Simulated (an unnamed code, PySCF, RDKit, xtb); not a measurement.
**Isomers of VCl3O, a sample narrowed down**

A sample of isomers of VCl3O is drawn. Aim: find which of them has the lowest free energy at 298.15 K, then its properties. The sample is small against all isomers, and the most stable one of this formula need not be in it. One structure proposed beforehand is put among the starts (marked given), to see whether the search confirms or beats it.

Plan: many cheap relaxations first (GFN2-xTB), then density-functional screening, relaxation at PBE0-D4/def2-SVP, vibrations and a final energy. The numbers are computed, not measured.

1 further run of the same task is left out (it didn't finish).

### 1 Candidates

Isomers were drawn by moving bonds and hydrogen atoms under normal valences; this is a sample, not all of them. O–O, O–halogen and N–halogen bonds and N–N–N chains are not drawn. That gives 1 candidate.

```
label                   SMILES     spin
 c804  [O]=[V]([Cl])([Cl])[Cl]  singlet
```

Candidates are built by distance geometry, with a force field where one applies, in up to four conformers (letters a to d). 6 more come from a given structure, shaken or with two atoms exchanged.

### 2 First filter: tight binding

All 8 starts are relaxed the same way. One of them, c402 (given structure shaken), in full:

start.xyz

```xyz
5
c402
Cl    -1.353459     1.048567     1.397159
Cl    -1.060206     0.057825    -1.904324
Cl     1.973810     1.038987    -0.338753
O      0.348284    -1.996077     0.928158
V      0.048388    -0.214425     0.094202
```

Started as:

```bash
$ xtb start.xyz --gfn 2 --opt --uhf 2
```

Log, shortened:

```text
* xtb version 6.7.1
[...]
          :  # basis functions                  44          :
[...]
          :  # electrons                        32          :
[...]
          :  Hamiltonian                  GFN2-xTB          :
[...]
          :  net charge                          0          :
          :  unpaired electrons                  2          :
[...]
   *** convergence criteria satisfied after 33 iterations ***
[...]
   *** GEOMETRY OPTIMIZATION CONVERGED AFTER 19 ITERATIONS ***
[...]
   *** convergence criteria satisfied after 3 iterations ***
[...]
         ::                     SUMMARY                     ::
         :::::::::::::::::::::::::::::::::::::::::::::::::::::
         :: total energy             -19.728943577611 Eh    ::
         :: gradient norm              0.000481412641 Eh/a0 ::
         :: HOMO-LUMO gap              1.225654225148 eV    ::
         ::.................................................::
         :: SCC energy               -19.778177000398 Eh    ::
         :: -> isotropic ES            0.030144556430 Eh    ::
         :: -> anisotropic ES          0.001506306781 Eh    ::
         :: -> anisotropic XC         -0.005225114349 Eh    ::
         :: -> dispersion             -0.005280993280 Eh    ::
         :: repulsion energy           0.049233422787 Eh    ::
         :: add. restraining           0.000000000000 Eh    ::
         :: total charge               0.000000000000 e     ::
         :::::::::::::::::::::::::::::::::::::::::::::::::::::
[...]
        17        1.0000           -0.3924721             -10.6797 (HOMO)
        18                         -0.3474301              -9.4541 (LUMO)
[...]
     #   Z          covCN         q      C6AA      α(0)
     1  17          1.359     0.022    98.560    15.189
     2  17          0.773    -0.092   101.860    15.439
     3  17          1.359     0.023    98.546    15.188
     4   8          0.738    -0.332    20.417     6.055
     5  23          3.050     0.379   143.918    24.142
[...]
     #   Z sym  total        # sym  WBO       # sym  WBO       # sym  WBO
 ---------------------------------------------------------------------------
     1  17      1.427 --     5      0.858     3      0.455
     2  17      1.572 --     5      1.367
     3  17      1.427 --     5      0.858     1      0.455
     4   8      2.522 --     5      2.329
     5  23      5.412 --     4      2.329     2      1.367     3      0.858
                             1      0.858
 ---------------------------------------------------------------------------
[...]
molecular dipole:
                 x           y           z       tot (Debye)
 q only:        0.005       0.947      -0.046
   full:       -0.280       1.172      -0.588       3.408
molecular quadrupole (traceless):
[...]
          | TOTAL ENERGY              -19.728943577611 Eh   |
          | GRADIENT NORM               0.000481412641 Eh/α |
          | HOMO-LUMO GAP               1.225654225148 eV   |
           -------------------------------------------------
[...]
```

### 3 The minima found

7 of the 8 relaxations converged; 4 ended on a minimum already found. 3 distinct structures remain:

```
label    start              SMILES after     spin  energy (kcal/mol)
c804b    drawn   [O]=[V]([Cl])([Cl])[Cl]  singlet                0.0
 c402  altered   [O]=[V]([Cl])([Cl])[Cl]  triplet               53.5
 c848  altered  [Cl][V]1([Cl])[O][Cl]1 ‡  triplet               59.6
```

‡ marks the bonded skeleton alone, with all bonds drawn single: no Lewis structure was assigned that passes a check against the bond lengths.

GFN2-xTB has no spin polarisation, so it can't rank spin states and is rough for open shells.

### 4 Screening with a density functional

A choice of the minima (the low ones first, few conformers of a pattern, up to a cap) and the lowest that fell apart get a single point at r2SCAN-D4/def2-SVP on the tight-binding geometry, and one at HF/STO-3G for comparison. The first, c804b:

input.yaml

```yaml
crystal:
  periodic: [false, false, false]
  atoms:
    - symbol: Cl
      position_ang: [-1.511505, -1.865576, 2.983881]
    - symbol: Cl
      position_ang: [-2.900946, 0.024571, 0.722520]
    - symbol: Cl
      position_ang: [-2.788388, -3.204855, 0.302258]
    - symbol: O
      position_ang: [-0.454632, -1.480577, 0.308714]
    - symbol: V
      position_ang: [-1.792004, -1.618945, 1.014907]
basis:
  gaussian: {orbitals: def2-SVP}
scf: {lower_state_search: off}
output: {orbitals: {seedname: orbitals}}
hamiltonian: {xc: {name: r2SCAN}, dispersion: d4}
```

Started as:

```bash
$ dft run input.yaml --threads 2 --pin off --max-ram 5220MiB --events-out events.jsonl --progress --plain --runs-dir runs
```

Log:

```text
Warning: RAYON_NUM_THREADS=2 ignored (pool sized by the plan → 2); use --threads N
Functional definition: r2SCAN
  name "r2SCAN"
  parameter k0 = 0.174
  parameter k1 = 0.065
  parameter a1 = 4.9479
  exchange = r2scan_x(k0 = k0, k1 = k1, a1 = a1)
  correlation = r2scan_c
these checks for a lower state are left out or cut short: stability, starts, cluster_reference, orbital_swaps, neighbouring_geometries, increment
1110 factors; their error is unknown
mean field evaluation 1: about -65279.9080 eV, gradient 6.2e1 eV
mean field evaluation 2: about -65138.7496 eV, gradient 2.3e2 eV
mean field evaluation 4: about -65278.7852 eV, gradient 6.8e1 eV
mean field evaluation 8: about -65287.7516 eV, gradient 9.9e-3 eV
mean field -65287.70258246 eV, -2399.2788163111 hartree, gradient 1.2e-6 eV, S^2 0.000000; 0 other end points of the search recorded, 0 dependent functions left out
reference -65287.70261825 eV, -2399.2788176264 hartree; 41, 41 occupied and 58, 58 virtual orbitals, 1110 factors
Total energy: -65287.74864968 eV, -2399.2805092502 hartree
Checks for a lower state left out: stability, starts, cluster_reference, orbital_swaps, neighbouring_geometries, increment
```

Wall time 4.2 s (2 threads of Arm Neoverse V1, shared host).

Relative energies in kcal/mol, each column from its lowest structure that stays in one piece:

```
label                    SMILES     spin  GFN2-xTB  HF/STO-3G  r2SCAN-D4/def2-SVP
c804b   [O]=[V]([Cl])([Cl])[Cl]  singlet       0.0        0.0                 0.0
 c402   [O]=[V]([Cl])([Cl])[Cl]  triplet      53.5       61.8                50.2
 c848  [Cl][V]1([Cl])[O][Cl]1 ‡  triplet      59.6       93.3                96.9
```

‡ marks the bonded skeleton alone, with all bonds drawn single: no Lewis structure was assigned that passes a check against the bond lengths.

### 5 Relaxing the best candidates

3 candidates are relaxed at PBE0-D4/def2-SVP (chosen among the lowest in one piece, with other spins of them). The first, c804b:

input.yaml

```yaml
crystal:
  periodic: [false, false, false]
  atoms:
    - {symbol: Cl, position_ang: [-1.511505, -1.865576, 2.983881]}
    - {symbol: Cl, position_ang: [-2.900946, 0.024571, 0.722520]}
    - {symbol: Cl, position_ang: [-2.788388, -3.204855, 0.302258]}
    - {symbol: O, position_ang: [-0.454632, -1.480577, 0.308714]}
    - {symbol: V, position_ang: [-1.792004, -1.618945, 1.014907]}
basis:
  gaussian:
    orbitals: def2-SVP
total_charge: 0
hamiltonian:
  xc: pbe0
  dispersion: d4
scf:
  lower_state_search: off
relax:
  f_tol: 0.003
```

Started as:

```bash
$ dft run input.yaml --threads 2 --pin off --max-ram 5220MiB --events-out events.jsonl --progress --plain --runs-dir runs
```

Log, shortened:

```text
Warning: RAYON_NUM_THREADS=2 ignored (pool sized by the plan → 2); use --threads N
[...]
Functional definition: PBE0
  name "PBE0"
[...]
1045 factors; integrals over basis functions are off by at most 1.9e-4 eV
[...]
mean field -65270.30762771 eV, -2398.6395635150 hartree, gradient 1.6e-6 eV, S^2 0.000000; 0 other end points of the search recorded, 0 dependent functions left out
[...]
reference -65270.30769568 eV, -2398.6395660126 hartree; 41, 41 occupied and 58, 58 virtual orbitals, 1045 factors
relax step   1: F+E_penalty+E_count = -65270.48889837 eV  Δ(F+E_penalty+E_count) = +0.000e0 eV  max|allowed force component| = 3.004e0 eV/Å  Δτ_max = 0.0000 Å  (18 SCF iters, accepted)
[...]
relax step   6: F+E_penalty+E_count = -65271.02691699 eV  Δ(F+E_penalty+E_count) = -2.991e-6 eV  max|allowed force component| = 3.195e-3 eV/Å  Δτ_max = 0.0002 Å  (15 SCF iters, accepted)
[...]
relax step   7: F+E_penalty+E_count = -65271.02692007 eV  Δ(F+E_penalty+E_count) = -3.074e-6 eV  max|allowed force component| = 2.371e-5 eV/Å  Δτ_max = 0.0006 Å  (15 SCF iters, accepted)
Total energy: -65271.02698996 eV, -2398.6659995898 hartree
Atom 0 at    -1.432578    -1.878211     3.102612 Å, force    -0.000008    -0.000000     0.000004 eV/Å
Atom 1 at    -2.927447     0.154775     0.669912 Å, force    -0.000002    -0.000010     0.000009 eV/Å
Atom 2 at    -2.806534    -3.318891     0.217762 Å, force    -0.000002     0.000002     0.000006 eV/Å
Atom 3 at    -0.468030    -1.481909     0.315975 Å, force    -0.000010    -0.000007     0.000005 eV/Å
Atom 4 at    -1.812886    -1.621147     1.026019 Å, force     0.000022     0.000015    -0.000024 eV/Å
Dipole moment:    -0.088243    -0.009137     0.046594 e Å
Checks for a lower state left out: stability, starts, cluster_reference, orbital_swaps, neighbouring_geometries, increment
```

Wall time 19 s (2 threads of Arm Neoverse V1, shared host).

Energy change by step (eV): 0.0000, -0.5133, -0.5376, -0.5380, -0.5380, -0.5380, -0.5380.

After the run. Bond lengths: Cl1–V5 2.127 Å, Cl2–V5 2.127 Å, Cl3–V5 2.127 Å, O4–V5 1.527 Å. Angles: Cl1–V5–Cl2 111.0°, Cl1–V5–Cl3 111.0°, Cl1–V5–O4 107.9°, Cl2–V5–Cl3 111.0°, Cl2–V5–O4 107.9°, Cl3–V5–O4 107.9°.

### 6 After refinement

```
label     spin  r2SCAN-D4/def2-SVP (kcal/mol)  PBE0-D4/def2-SVP, relaxed (kcal/mol)     time
c804b  singlet                            0.0                                   0.0     19 s
 c402  triplet                           50.2                                  39.7     74 s
 c848  triplet                           96.9                                  68.7  2.4 min
```

c804b: Bond lengths: Cl1–V5 2.127 Å, Cl2–V5 2.127 Å, Cl3–V5 2.127 Å, O4–V5 1.527 Å. Angles: Cl1–V5–Cl2 111.0°, Cl1–V5–Cl3 111.0°, Cl1–V5–O4 107.9°, Cl2–V5–Cl3 111.0°, Cl2–V5–O4 107.9°, Cl3–V5–O4 107.9°.

c402: Bond lengths: Cl1–V5 2.327 Å, Cl2–V5 2.170 Å, Cl3–V5 2.327 Å, O4–V5 1.534 Å. Angles: Cl1–V5–Cl2 118.8°, Cl1–V5–Cl3 69.2°, Cl1–V5–O4 111.4°, Cl2–V5–Cl3 118.8°, Cl2–V5–O4 117.9°, Cl3–V5–O4 111.4°.

c848: Bond lengths: Cl1–O4 1.724 Å, Cl1–V5 2.514 Å, Cl2–V5 2.179 Å, Cl3–V5 2.179 Å, O4–V5 1.793 Å. Angles: Cl1–O4–V5 91.2°, O4–Cl1–V5 45.5°, Cl1–V5–Cl2 114.1°, Cl1–V5–Cl3 114.2°, Cl1–V5–O4 43.3°, Cl2–V5–Cl3 119.8°, Cl2–V5–O4 119.8°, Cl3–V5–O4 119.8°.

### 7 Vibrations and thermal terms

The lowest few in one piece go on as finalists. Harmonic vibrations at PBE0-D4/def2-SVP test each finalist and give the zero-point energy and the thermal terms. The first, c804b:

input.yaml

```yaml
basis:
  gaussian: {orbitals: def2-SVP}
crystal:
  periodic: [false, false, false]
  atoms:
    - {symbol: Cl, position_ang: [-1.432578, -1.878211, 3.102612]}
    - {symbol: Cl, position_ang: [-2.927447, 0.154775, 0.669912]}
    - {symbol: Cl, position_ang: [-2.806534, -3.318891, 0.217762]}
    - {symbol: O, position_ang: [-0.468030, -1.481909, 0.315975]}
    - {symbol: V, position_ang: [-1.812886, -1.621147, 1.026019]}
hamiltonian: {xc: {name: PBE0}, dispersion: d4}
scf: {lower_state_search: "off"}
phonons: {}
```

Started as:

```bash
$ dft run input.yaml --threads 2 --pin off --max-ram 5220MiB --events-out events.jsonl --progress --plain --runs-dir runs
```

Log, shortened:

```text
Warning: RAYON_NUM_THREADS=2 ignored (pool sized by the plan → 2); use --threads N
Functional definition: PBE0
  name "PBE0"
[...]
1037 factors; integrals over basis functions are off by at most 3.1e-4 eV
[...]
mean field -65270.85409551 eV, -2398.6596458362 hartree, gradient 5.9e-6 eV, S^2 0.000000; 0 other end points of the search recorded, 0 dependent functions left out
[...]
reference -65270.85416540 eV, -2398.6596484046 hartree; 41, 41 occupied and 58, 58 virtual orbitals, 1037 factors
[...]
1037 factors; integrals over basis functions are off by at most 3.2e-4 eV
mean field -65270.85399118 eV, -2398.6596420022 hartree, gradient 1.5e-6 eV, S^2 0.000000; 0 other end points of the search recorded, 0 dependent functions left out
[...]
reference -65270.85406107 eV, -2398.6596445704 hartree; 41, 41 occupied and 58, 58 virtual orbitals, 1037 factors
[...]
reference -65270.85403885 eV, -2398.6596437538 hartree; 41, 41 occupied and 58, 58 virtual orbitals, 1037 factors
Total energy: -65271.02698623 eV, -2398.6659994528 hartree
Atom 0 at    -1.432578    -1.878211     3.102612 Å, force    -0.000002    -0.000001     0.000011 eV/Å
Atom 1 at    -2.927447     0.154775     0.669912 Å, force     0.000002    -0.000004     0.000004 eV/Å
Atom 2 at    -2.806534    -3.318891     0.217762 Å, force     0.000002     0.000003     0.000005 eV/Å
Atom 3 at    -0.468030    -1.481909     0.315975 Å, force    -0.000007    -0.000001     0.000003 eV/Å
Atom 4 at    -1.812886    -1.621147     1.026019 Å, force     0.000005     0.000003    -0.000022 eV/Å
Dipole moment:    -0.088243    -0.009137     0.046595 e Å
Vibrations: 127.20 127.22 166.76 265.07 265.08 413.90 517.87 517.89 1196.87 cm⁻¹, zero-point energy 0.223040 eV
Checks for a lower state left out: stability, starts, cluster_reference, orbital_swaps, neighbouring_geometries, increment
```

Wall time 46 s (2 threads of Arm Neoverse V1, shared host).

### 8 Thermal terms of the finalists

At 298.15 K and 1 atm, ideal gas, rigid rotor and harmonic oscillator:

```
label                    SMILES     spin  point group  lowest mode (cm⁻¹)  zero-point (kcal/mol)  G − E (kcal/mol)
c804b   [O]=[V]([Cl])([Cl])[Cl]  singlet          C3v                 127                    5.1             -14.6
 c402   [O]=[V]([Cl])([Cl])[Cl]  triplet           Cs                  61                    4.4             -17.4
 c848  [Cl][V]1([Cl])[O][Cl]1 ‡  triplet           Cs                  48                    3.9             -18.4
```

‡ marks the bonded skeleton alone, with all bonds drawn single: no Lewis structure was assigned that passes a check against the bond lengths.

### 9 Last filter: a higher level

Single points at CCSD(T)/def2-SVP and MP2/def2-TZVPP on the refined geometries decide the order.

c804b, CCSD(T)/def2-SVP:

input.yaml, as its differences from that of step 7:

```diff
@@ -1,3 +1 @@
-basis:
-  gaussian: {orbitals: def2-SVP}
 crystal:
@@ -10,4 +8,7 @@
     - {symbol: V, position_ang: [-1.812886, -1.621147, 1.026019]}
-hamiltonian: {xc: {name: PBE0}, dispersion: d4}
-scf: {lower_state_search: "off"}
-phonons: {}
+basis:
+  gaussian:
+    orbitals: def2-SVP
+correlation:
+  method: ccsd_t
+  frozen_orbitals: {Cl: 5, V: 5, O: 1}
```

Started as:

```bash
$ dft run input.yaml --threads 2 --pin off --max-ram 5220MiB --events-out events.jsonl --progress --plain --runs-dir runs
```

Log, shortened:

```text
Warning: RAYON_NUM_THREADS=2 ignored (pool sized by the plan → 2); use --threads N
Functional definition: HF
  name "HF"
[...]
954 factors; integrals over basis functions are off by at most 9.2e-4 eV
[...]
mean field -65188.90969957 eV, -2395.6482448291 hartree, gradient 2.9e-6 eV, S^2 0.000000; 0 other end points of the search recorded, 0 dependent functions left out; unrestricted orbitals would lower it
21 core orbitals not correlated: weight in the atoms' cores, before any rotation towards them, 1.000 or more for the frozen orbitals, at most 0.000 for the correlated occupied ones
reference -65188.90969957 eV, -2395.6482448291 hartree; 20, 20 occupied and 58, 58 virtual orbitals, 954 factors
second order -30.44797818 eV of doubles, -0.00000000 eV of singles
cycle   1  -23.87832576 eV  change     6.6e0 eV  update   5.1e-1
[...]
cycle  14  -28.03769761 eV  change   -4.2e-6 eV  update   4.0e-5
perturbative correction -2.06313360 eV, -0.0758187612 hartree
Total energy: -65219.01053078 eV, -2396.7544299729 hartree
```

It took 10 s on 2 threads of Arm Neoverse V1, shared host.

### 10 c804b at MP2/def2-TZVPP

input.yaml

```yaml
basis:
  gaussian: {orbitals: def2-TZVPP}
crystal:
  periodic: [false, false, false]
  atoms:
    - symbol: Cl
      position_ang: [-1.432578, -1.878211, 3.102612]
    - symbol: Cl
      position_ang: [-2.927447, 0.154775, 0.669912]
    - symbol: Cl
      position_ang: [-2.806534, -3.318891, 0.217762]
    - symbol: O
      position_ang: [-0.468030, -1.481909, 0.315975]
    - symbol: V
      position_ang: [-1.812886, -1.621147, 1.026019]
correlation: {method: mp2, frozen_orbitals: {Cl: 5, V: 5, O: 1}}
```

Started as:

```bash
$ dft run input.yaml --threads 2 --pin off --max-ram 5220MiB --events-out events.jsonl --progress --plain --runs-dir runs
```

Log:

```text
Warning: RAYON_NUM_THREADS=2 ignored (pool sized by the plan → 2); use --threads N
Functional definition: HF
  name "HF"
  exchange = exact_x
  correlation = 0
1406 factors; integrals over basis functions are off by at most 9.4e-4 eV
mean field evaluation 1: about -65194.0975 eV, gradient 8.7e1 eV
mean field evaluation 2: about -65194.3838 eV, gradient 8.7e1 eV
mean field evaluation 4: about -65206.1249 eV, gradient 4.0e1 eV
mean field evaluation 8: about -65208.5453 eV, gradient 9.3e-1 eV
mean field evaluation 16: about -65208.5806 eV, gradient 1.4e-4 eV
mean field -65208.58060697 eV, -2396.3711373428 hartree, gradient 2.6e-6 eV, S^2 0.000000; 0 other end points of the search recorded, 0 dependent functions left out; unrestricted orbitals would lower it
21 core orbitals not correlated: weight in the atoms' cores, before any rotation towards them, 1.000 or more for the frozen orbitals, at most 0.000 for the correlated occupied ones
reference -65208.58060697 eV, -2396.3711373428 hartree; 20, 20 occupied and 180, 180 virtual orbitals, 1406 factors
second order -40.40703972 eV of doubles, -0.00000000 eV of singles
Total energy: -65248.98764669 eV, -2397.8560686637 hartree
```

It took 15 s on 2 threads of Arm Neoverse V1, shared host; peak memory 0.66 GiB.

### 11 c402 at CCSD(T)/def2-SVP

input.yaml

```yaml
crystal:
  periodic: [false, false, false]
  atoms:
    - {symbol: Cl, position_ang: [-0.706135, 1.250138, 1.463785]}
    - {symbol: Cl, position_ang: [-1.108007, -0.421345, -2.006173]}
    - {symbol: Cl, position_ang: [1.626387, 1.176235, 0.222454]}
    - {symbol: O, position_ang: [0.232241, -1.703649, 0.588550]}
    - {symbol: V, position_ang: [-0.087670, -0.366502, -0.092175]}
basis:
  gaussian:
    orbitals: def2-SVP
magnetization:
  spin_polarized: true
  initial_magnetization: 2
correlation:
  method: ccsd_t
  frozen_orbitals: {Cl: 5, V: 5, O: 1}
scf:
  omitted_lower_state_checks: [cluster_reference]
```

Started as:

```bash
$ dft run input.yaml --threads 2 --pin off --max-ram 5220MiB --events-out events.jsonl --progress --plain --runs-dir runs
```

Log, shortened:

```text
Warning: RAYON_NUM_THREADS=2 ignored (pool sized by the plan → 2); use --threads N
Functional definition: HF
  name "HF"
[...]
958 factors; integrals over basis functions are off by at most 7.3e-4 eV
[...]
mean field -65189.88725200 eV, -2395.6841692182 hartree, gradient 3.3e-6 eV, S^2 2.688104; 22 other end points of the search recorded, 0 dependent functions left out
21 core orbitals not correlated: weight in the atoms' cores, before any rotation towards them, 1.000 or more for the frozen orbitals, at most 0.000 for the correlated occupied ones
reference -65189.88725200 eV, -2395.6841692182 hartree; 21, 19 occupied and 57, 59 virtual orbitals, 958 factors
second order -23.19831002 eV of doubles, -0.00000000 eV of singles
cycle   1  -23.37098907 eV  change   -1.7e-1 eV  update   2.3e-1
[...]
cycle  17  -25.85442967 eV  change    3.9e-5 eV  update   3.2e-5
perturbative correction -1.22119183 eV, -0.0448779722 hartree
WARN: the results are in doubt because among natural orbitals full CI differs from the method by -0.174 eV
Total energy: -65216.96287350 eV, -2396.6791799560 hartree
In doubt: among natural orbitals full CI differs from the method by -0.174 eV
Checks for a lower state left out: cluster_reference
```

Wall time 2 min (2 threads of Arm Neoverse V1, shared host); peak memory 0.78 GiB.

Not all finalists finished at this level, so the ranking falls back on PBE0-D4/def2-SVP.

The reference is strongly spin-contaminated for c402 (⟨S²⟩ 2.69), so the correlated energies there are unreliable.

For c804b the log finds that unrestricted Hartree-Fock orbitals lie lower, a sign to watch the closed-shell reference there.

[end of part 1 of 2]
